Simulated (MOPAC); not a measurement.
# S2O (Disulfur monoxide): PM6-D3

Aim: the vertical ionisation energy of S2O (Disulfur monoxide) at PM6-D3, from 2 runs. 

The calculation is run with MOPAC 23.2.5.

5 further runs of the same task are left out: 5 set aside as unsound or not needed.

**What is known from experiment.**

The species is the bent gas-phase molecule with the atom order S–S–O; all the values are compiled ones from reference works. Its geometry comes from infrared and microwave spectroscopy and is given under several definitions of structure, which treat zero-point vibration differently and so need not coincide. The S–O distance is 1.45621 ± 0.00013 Å as the equilibrium value r_e, 1.4554 ± 0.0003 Å in the mass-dependent structure r_m^ρ, 1.4586 ± 0.0019 Å in the substitution structure r_s and 1.457 ± 0.015 Å in the effective structure r_0 [4]. These span about 0.003 Å, and the gap of 0.0008 Å between r_e and r_m^ρ exceeds their combined uncertainties. For comparison with a computed energy minimum, r_e is the appropriate S–O distance, since the other three are not defined at the minimum. The S–S distance is 1.8840 ± 0.0002 Å (r_m^ρ), 1.8852 ± 0.0022 Å (r_s) and 1.887 ± 0.012 Å (r_0) [4], three values that agree within their uncertainties. Of these, r_m^ρ is designed to approximate the equilibrium distance most closely, but the S–O results show that it can depart from r_e by more than its quoted error. The S–S–O angle depends little on the definition: it is 117.876 ± 0.004° at equilibrium, 117.89 ± 0.01° for r_m^ρ, 117.91 ± 0.17° for r_s and 118.01 ± 0.43° for r_0 [4], while another compilation gives an r_0 angle of 118° [3].

The rotational constants from rotational spectroscopy, in the A-reduction, are A = 41915.44 MHz, B = 5059.1 MHz and C = 4507.16 MHz [6]. A second compilation lists A₀ = 1.398 cm⁻¹, B₀ = 0.169 cm⁻¹ and C₀ = 0.150 cm⁻¹ for the ground vibrational level [3], and the two sets agree after conversion of units, to the digits given. With B and C close together and A much larger, the molecule is a near-prolate asymmetric top. The total electric dipole moment is 1.47 D [5]. The first ionisation energy of the SSO isomer is 10.584 ± 0.005 eV [2]. The enthalpy of formation of the ideal gas from the elements at 0 K is −12.75 ± 0.25 kcal/mol [1]. This enthalpy includes the molecule's zero-point energy, roughly 3 kcal/mol, which has to be added to a static electronic energy, with the corresponding terms for the elements, before the two are compared.

Sources

[1] a printed reference work, on enthalpies of formation of small gas molecules
[2] a printed reference work, on ionisation energies of gas-phase atoms and small molecules
[3] a printed reference work, on rotational constants and geometry of small molecules
[4] a printed reference work, on Structures of small inorganic molecules from spectroscopy
[5] a printed reference work, on electric dipole moments of small molecules
[6] a printed reference work, on rotational and centrifugal distortion constants of asymmetric rotors

This is context; the session makes no direct comparison.

## (1) The molecule

S2O: 3 atoms, total charge 0, spin state singlet. SMILES: `O=S=S`. Geometry: optimised at PM6-D3.

Bond lengths: O1–S2 1.421 Å, S2–S3 1.880 Å. Angles: O1–S2–S3 128.2°.

## (2) Vibrational wavenumbers at PM6-D3

Contents of run.mop:

```
PM6-D3 FORCE CHARGE=0 THERMO THREADS=1 AUX(PRECISION=6)
job OS2

O 0.540083 1 1.215112 1 0.535665 1
S 0.469545 1 -0.148368 1 0.140339 1
S -0.973509 1 -1.056417 1 -0.650628 1
```

The run is started by

```bash
$ mopac run.mop
```

run.out:

```text
MOPAC v23.2.5
PM6-D3 CALCULATION RESULTS

 *  PM6-D3     - CORRECT DISPERSION USING D3 METHOD
 *
 *
 *
 *                 CHARGE ON SYSTEM = 0
 *
 *
 *
 *  FORCE      - FORCE CALCULATION SPECIFIED
 *  THREADS=1  - MULTI-THREADING NOT USED
 *  AUX        - OUTPUT AUXILIARY INFORMATION
 *  THERMO     - THERMODYNAMIC QUANTITIES TO BE CALCULATED
PM6-D3 FORCE CHARGE=0 THERMO THREADS=1 AUX(PRECISION=6)
 job OS2

   ATOM   CHEMICAL          X               Y               Z
  NUMBER   SYMBOL      (ANGSTROMS)     (ANGSTROMS)     (ANGSTROMS)

     1       O          0.54008300  *   1.21511200  *   0.53566500  *
     2       S          0.46954500  *  -0.14836800  *   0.14033900  *
     3       S         -0.97350900  *  -1.05641700  *  -0.65062800  *

          CARTESIAN COORDINATES

    NO.       ATOM           X           Y           Z

     1         O          0.5401      1.2151      0.5357
     2         S          0.4695     -0.1484      0.1403
     3         S         -0.9735     -1.0564     -0.6506

           Empirical Formula: O S2  =     3 atoms

      MOLECULAR POINT GROUP   :   Cs

      RHF CALCULATION, NO. OF DOUBLY OCCUPIED LEVELS = 9

          HEAT OF FORMATION =      -7.336881 KCALS/MOLE

          CARTESIAN COORDINATE DERIVATIVES

   NUMBER  ATOM         X            Y            Z

     1       O     -0.007981     0.001923     0.000000
     2       S      0.008792    -0.003646     0.000000
     3       S     -0.000811     0.001723     0.000000

 DIPOLE           X         Y         Z       TOTAL
 POINT-CHG.     0.506    -3.834     0.000     3.867
 HYBRID         0.835     2.146     0.000     2.303
 SUM            1.341    -1.688     0.000     2.155

          GRADIENT NORM =   0.01271

          TIME FOR SCF CALCULATION =    0.01

          TIME FOR DERIVATIVES     =    0.00

          MOLECULAR WEIGHT =   80.12

          ROTATIONAL CONSTANTS IN CM(-1)

          A =    1.98469925   B =    0.15833021   C =    0.14663253

           PRINCIPAL MOMENTS OF INERTIA IN UNITS OF 10**(-40)*GRAM-CM**2

          A =       14.1043   B =      176.7998   C =      190.9041

          ORIENTATION OF MOLECULE IN FORCE CALCULATION

    NO.       ATOM         X         Y         Z

     1          O      -1.6028   -0.5909    0.0000
     2          S      -0.1814   -0.5909    0.0000
     3          S       0.9813    0.8858    0.0000

    FIRST DERIVATIVES WILL BE USED IN THE CALCULATION OF SECOND DERIVATIVES

          ESTIMATED TIME TO COMPLETE CALCULATION =        0.28 SECONDS

    FOR POINT-GROUP Cs   THERE ARE   2 UNIQUE SYMMETRY FUNCTIONS.

 STEP:   1 TIME =     0.01 SECS, INTEGRAL =      0.01 TIME LEFT: 172799.98
 STEP:   2 TIME =     0.01 SECS, INTEGRAL =      0.02 TIME LEFT: 172799.97
 STEP:   3 TIME =     0.01 SECS, INTEGRAL =      0.02 TIME LEFT: 172799.96
 STEP:   4 TIME =     0.01 SECS, INTEGRAL =      0.03 TIME LEFT: 172799.95
 STEP:   5 TIME =     0.01 SECS, INTEGRAL =      0.04 TIME LEFT: 172799.95
 STEP:   6 TIME =     0.01 SECS, INTEGRAL =      0.05 TIME LEFT: 172799.94
 STEP:   7 TIME =     0.01 SECS, INTEGRAL =      0.05 TIME LEFT: 172799.93
 STEP:   8 TIME =     0.01 SECS, INTEGRAL =      0.06 TIME LEFT: 172799.92
 STEP:   9 TIME =     0.01 SECS, INTEGRAL =      0.07 TIME LEFT: 172799.91

(To convert to Hartree/Bohr^2, multiply by (10^(-21) x N x a0^2)/(4.184 x 627.51) =  0.0642)

           FORCE MATRIX IN MILLIDYNES/ANGSTROM

                  O  1       S  2       S  3
 ------------------------------------------
     O    1   8.158127
     S    2   7.835129  10.478396
     S    3   0.443874   4.359703   4.688055

          HEAT OF FORMATION =      -7.336881 KCALS/MOLE

          ZERO POINT ENERGY       2.937 KCAL/MOL

           NORMAL COORDINATE ANALYSIS (Total motion = 1 Angstrom)

   Root No.       1         2         3

                 1 A'      2 A'      3 A'

                 249.5     658.9    1145.8

           1    0.1126   -0.2562    0.6162
           2    0.4751   -0.0300    0.0148
           3    0.0000   -0.0000    0.0000
           4    0.1437   -0.1356   -0.3324
           5   -0.2731   -0.3013   -0.0481
           6    0.0000    0.0000   -0.0000
           7   -0.1999    0.2634    0.0249
           8    0.0360    0.3163    0.0407
           9   -0.0000   -0.0000   -0.0000

           MASS-WEIGHTED COORDINATE ANALYSIS (NORMAL COORDINATES)

   Root No.       1         2         3

                 1 A'      2 A'      3 A'

                 249.5     658.9    1145.8

           1    0.1574   -0.3242    0.7886
           2    0.6641   -0.0380    0.0190
           3   -0.0000   -0.0000    0.0000
           4    0.2843   -0.2428   -0.6023
           5   -0.5403   -0.5396   -0.0872
           6    0.0000    0.0000   -0.0000
           7   -0.3955    0.4718    0.0452
           8    0.0712    0.5664    0.0738
           9   -0.0000   -0.0000   -0.0000

          DESCRIPTION OF VIBRATIONS

 VIBRATION          1    1A'         ATOM PAIR     ENERGY CONTRIBUTION    RADIAL
 FREQUENCY           249.48         O 1 -- S 2         +54.3% ( 92.5%)      1.1%
 TRANSITION DIPOLE   2.0704         S 2 -- S 3         +45.7% ( 84.9%)      0.4%
 TRAVEL (Ang.)       0.1756
 REDUCED MASS        8.7613
 EFFECTIVE MASS     25.0956
 FORCE CONSTANT      0.3213

 VIBRATION          2    2A'         ATOM PAIR     ENERGY CONTRIBUTION    RADIAL
 FREQUENCY           658.94         S 2 -- S 3         +81.7% ( 99.9%)     99.1%
 TRANSITION DIPOLE   3.7094         O 1 -- S 2         +18.3% ( 47.3%)      2.6%
 TRAVEL (Ang.)       0.0868
 REDUCED MASS       13.5773
 EFFECTIVE MASS     30.6375
 FORCE CONSTANT      3.4734

 VIBRATION          3    3A'         ATOM PAIR     ENERGY CONTRIBUTION    RADIAL
 FREQUENCY          1145.81         O 1 -- S 2         +85.6% ( 99.3%)     99.4%
 TRANSITION DIPOLE   5.8909         S 2 -- S 3         +14.4% ( 40.7%)     62.4%
 TRAVEL (Ang.)       0.0745
 REDUCED MASS       10.5922
 EFFECTIVE MASS     21.4813
 FORCE CONSTANT      8.1934

      SYMMETRY NUMBER FOR POINT-GROUP Cs  =  1

          SYSTEM IS A GROUND STATE

 job OS2

          MOLECULE IS NOT LINEAR

          THERE ARE  3 GENUINE VIBRATIONS IN THIS SYSTEM
          THIS THERMODYNAMICS CALCULATION IS LIMITED TO
          MOLECULES WHICH HAVE NO INTERNAL ROTATIONS

                    CALCULATED THERMODYNAMIC PROPERTIES
                                          *
   TEMP. (K)   PARTITION FUNCTION   H.O.F.    ENTHALPY  HEAT CAPACITY ENTROPY
                                   KCAL/MOL   CAL/MOLE    CAL/K/MOL  CAL/K/MOL

 298.00  VIB.     0.1496D+01                   400.1019     2.9152     2.1431
         ROT.     0.2461D+05                   888.2803     2.9808    23.0735
         INT.     0.3682D+05                  1288.3822     5.8960    25.2166
         TRA.     0.6933D+27                  1480.4672     4.9680    39.0551
         TOT.                       -7.337    2768.8494    10.8640    64.2717

 200.00  VIB.     0.1210D+01                   159.6166     1.9624     1.1772
         ROT.     0.1353D+05                   596.1613     2.9808    21.8848
         INT.     0.1638D+05                   755.7778     4.9432    23.0620
         TRA.     0.3812D+27                   993.6021     4.9680    37.0739
         TOT.                       -8.356    1749.3800     9.9112    60.1359

 210.00  VIB.     0.1235D+01                   179.7682     2.0677     1.2755
         ROT.     0.1456D+05                   625.9693     2.9808    22.0302
         INT.     0.1798D+05                   805.7376     5.0485    23.3057
         TRA.     0.4101D+27                  1043.2822     4.9680    37.3163
         TOT.                       -8.257    1849.0198    10.0165    60.6220

 220.00  VIB.     0.1261D+01                   200.9641     2.1712     1.3741
         ROT.     0.1561D+05                   655.7774     2.9808    22.1689
         INT.     0.1968D+05                   856.7415     5.1520    23.5430
         TRA.     0.4398D+27                  1092.9623     4.9680    37.5474
         TOT.                       -8.156    1949.7039    10.1200    61.0904

 230.00  VIB.     0.1288D+01                   223.1868     2.2730     1.4728
         ROT.     0.1669D+05                   685.5855     2.9808    22.3014
         INT.     0.2149D+05                   908.7723     5.2538    23.7742
         TRA.     0.4701D+27                  1142.6424     4.9680    37.7683
         TOT.                       -8.054    2051.4148    10.2218    61.5425

 240.00  VIB.     0.1316D+01                   246.4187     2.3730     1.5717
         ROT.     0.1779D+05                   715.3935     2.9808    22.4283
         INT.     0.2340D+05                   961.8122     5.3538    24.0000
         TRA.     0.5011D+27                  1192.3226     4.9680    37.9797
         TOT.                       -7.952    2154.1348    10.3219    61.9797

 250.00  VIB.     0.1344D+01                   270.6415     2.4712     1.6705
         ROT.     0.1891D+05                   745.2016     2.9808    22.5500
         INT.     0.2542D+05                  1015.8431     5.4520    24.2205
         TRA.     0.5327D+27                  1242.0027     4.9680    38.1825
         TOT.                       -7.848    2257.8458    10.4200    62.4030

 260.00  VIB.     0.1374D+01                   295.8368     2.5675     1.7694
         ROT.     0.2006D+05                   775.0097     2.9808    22.6669
         INT.     0.2756D+05                  1070.8465     5.5483    24.4362
         TRA.     0.5650D+27                  1291.6828     4.9680    38.3774
         TOT.                       -7.743    2362.5292    10.5163    62.8136

 270.00  VIB.     0.1405D+01                   321.9853     2.6619     1.8680
         ROT.     0.2123D+05                   804.8177     2.9808    22.7794
         INT.     0.2982D+05                  1126.8030     5.6427    24.6474
         TRA.     0.5979D+27                  1341.3629     4.9680    38.5649
         TOT.                       -7.638    2468.1659    10.6107    63.2123

 280.00  VIB.     0.1437D+01                   349.0672     2.7542     1.9665
         ROT.     0.2242D+05                   834.6258     2.9808    22.8878
         INT.     0.3220D+05                  1183.6930     5.7350    24.8543
         TRA.     0.6315D+27                  1391.0430     4.9680    38.7455
         TOT.                       -7.531    2574.7360    10.7030    63.5998

 290.00  VIB.     0.1469D+01                   377.0623     2.8445     2.0647
         ROT.     0.2363D+05                   864.4339     2.9808    22.9924
         INT.     0.3472D+05                  1241.4962     5.8253    25.0571
         TRA.     0.6656D+27                  1440.7231     4.9680    38.9199
         TOT.                       -7.424    2682.2193    10.7933    63.9770

 300.00  VIB.     0.1503D+01                   405.9498     2.9327     2.1627
         ROT.     0.2486D+05                   894.2419     2.9808    23.0934
         INT.     0.3736D+05                  1300.1917     5.9135    25.2561
         TRA.     0.7003D+27                  1490.4032     4.9680    39.0883
         TOT.                       -7.315    2790.5949    10.8815    64.3444

 310.00  VIB.     0.1537D+01                   435.7084     3.0187     2.2602
         ROT.     0.2611D+05                   924.0500     2.9808    23.1912
         INT.     0.4015D+05                  1359.7584     5.9995    25.4514
         TRA.     0.7356D+27                  1540.0833     4.9680    39.2512
         TOT.                       -7.206    2899.8417    10.9675    64.7026

 320.00  VIB.     0.1573D+01                   466.3165     3.1026     2.3574
         ROT.     0.2739D+05                   953.8580     2.9808    23.2858
         INT.     0.4308D+05                  1420.1746     6.0834    25.6432
         TRA.     0.7715D+27                  1589.7634     4.9680    39.4089
         TOT.                       -7.096    3009.9380    11.0514    65.0521

 330.00  VIB.     0.1610D+01                   497.7524     3.1842     2.4541
         ROT.     0.2868D+05                   983.6661     2.9808    23.3775
         INT.     0.4616D+05                  1481.4185     6.1650    25.8317
         TRA.     0.8079D+27                  1639.4435     4.9680    39.5618
         TOT.                       -6.985    3120.8620    11.1331    65.3935

 340.00  VIB.     0.1647D+01                   529.9940     3.2637     2.5504
         ROT.     0.3000D+05                  1013.4742     2.9808    23.4665
         INT.     0.4940D+05                  1543.4681     6.2445    26.0169
         TRA.     0.8449D+27                  1689.1236     4.9680    39.7101
         TOT.                       -6.873    3232.5918    11.2125    65.7270

 350.00  VIB.     0.1686D+01                   563.0192     3.3410     2.6461
         ROT.     0.3133D+05                  1043.2822     2.9808    23.5529
         INT.     0.5281D+05                  1606.3014     6.3218    26.1990
         TRA.     0.8825D+27                  1738.8037     4.9680    39.8541
         TOT.                       -6.761    3345.1051    11.2898    66.0531

 360.00  VIB.     0.1725D+01                   596.8058     3.4160     2.7413
         ROT.     0.3268D+05                  1073.0903     2.9808    23.6369
         INT.     0.5637D+05                  1669.8961     6.3968    26.3782
         TRA.     0.9206D+27                  1788.4838     4.9680    39.9941
         TOT.                       -6.647    3458.3800    11.3648    66.3722

 370.00  VIB.     0.1765D+01                   631.3320     3.4889     2.8359
         ROT.     0.3405D+05                  1102.8984     2.9808    23.7186
         INT.     0.6012D+05                  1734.2304     6.4697    26.5544
         TRA.     0.9592D+27                  1838.1639     4.9680    40.1302
         TOT.                       -6.533    3572.3943    11.4377    66.6846

 380.00  VIB.     0.1807D+01                   666.5758     3.5595     2.9299
         ROT.     0.3544D+05                  1132.7064     2.9808    23.7981
         INT.     0.6404D+05                  1799.2822     6.5403    26.7279
         TRA.     0.9983D+27                  1887.8440     4.9680    40.2627
         TOT.                       -6.419    3687.1263    11.5083    66.9906

 390.00  VIB.     0.1849D+01                   702.5155     3.6281     3.0232
         ROT.     0.3685D+05                  1162.5145     2.9808    23.8755
         INT.     0.6815D+05                  1865.0300     6.6089    26.8987
         TRA.     0.1038D+28                  1937.5242     4.9680    40.3917
         TOT.                       -6.303    3802.5541    11.5769    67.2904

 400.00  VIB.     0.1893D+01                   739.1297     3.6944     3.1159
         ROT.     0.3828D+05                  1192.3226     2.9808    23.9510
         INT.     0.7245D+05                  1931.4523     6.6753    27.0669
         TRA.     0.1078D+28                  1987.2043     4.9680    40.5175
         TOT.                       -6.187    3918.6566    11.6433    67.5844

   *: NOTE: HEATS OF FORMATION ARE RELATIVE TO THE
            ELEMENTS IN THEIR STANDARD STATE AT 298K
              (=  Standard Enthalpy of Formation).

            Hvib:  Zero-point energy is not included.
                   frequencies of less than zero cm-1 are not included.
            Hrot = (3/2)RT
            Htra = (3/2)RT + pV = (5/2)RT

            Heat capacity is Cp, not Cv

           FORCE CONSTANT IN CARTESIAN COORDINATES (Millidynes/A)

    ATOM   CHEMICAL       X               Y               Z
   NUMBER   SYMBOL  FORCE CONSTANT  FORCE CONSTANT  FORCE CONSTANT

      1       O        8.138525        0.269683        0.001928
      2       S        9.578168        2.919304        0.006512
      3       S        2.060254        2.772909        0.002291

 *                    *
 * JOB ENDED NORMALLY *
 *                    *

 TOTAL JOB TIME:             0.11 SECONDS

 == MOPAC DONE ==
```

It took 0.12 s on 1 thread of Arm Neoverse N1, shared host.

[end of part 1 of 2]
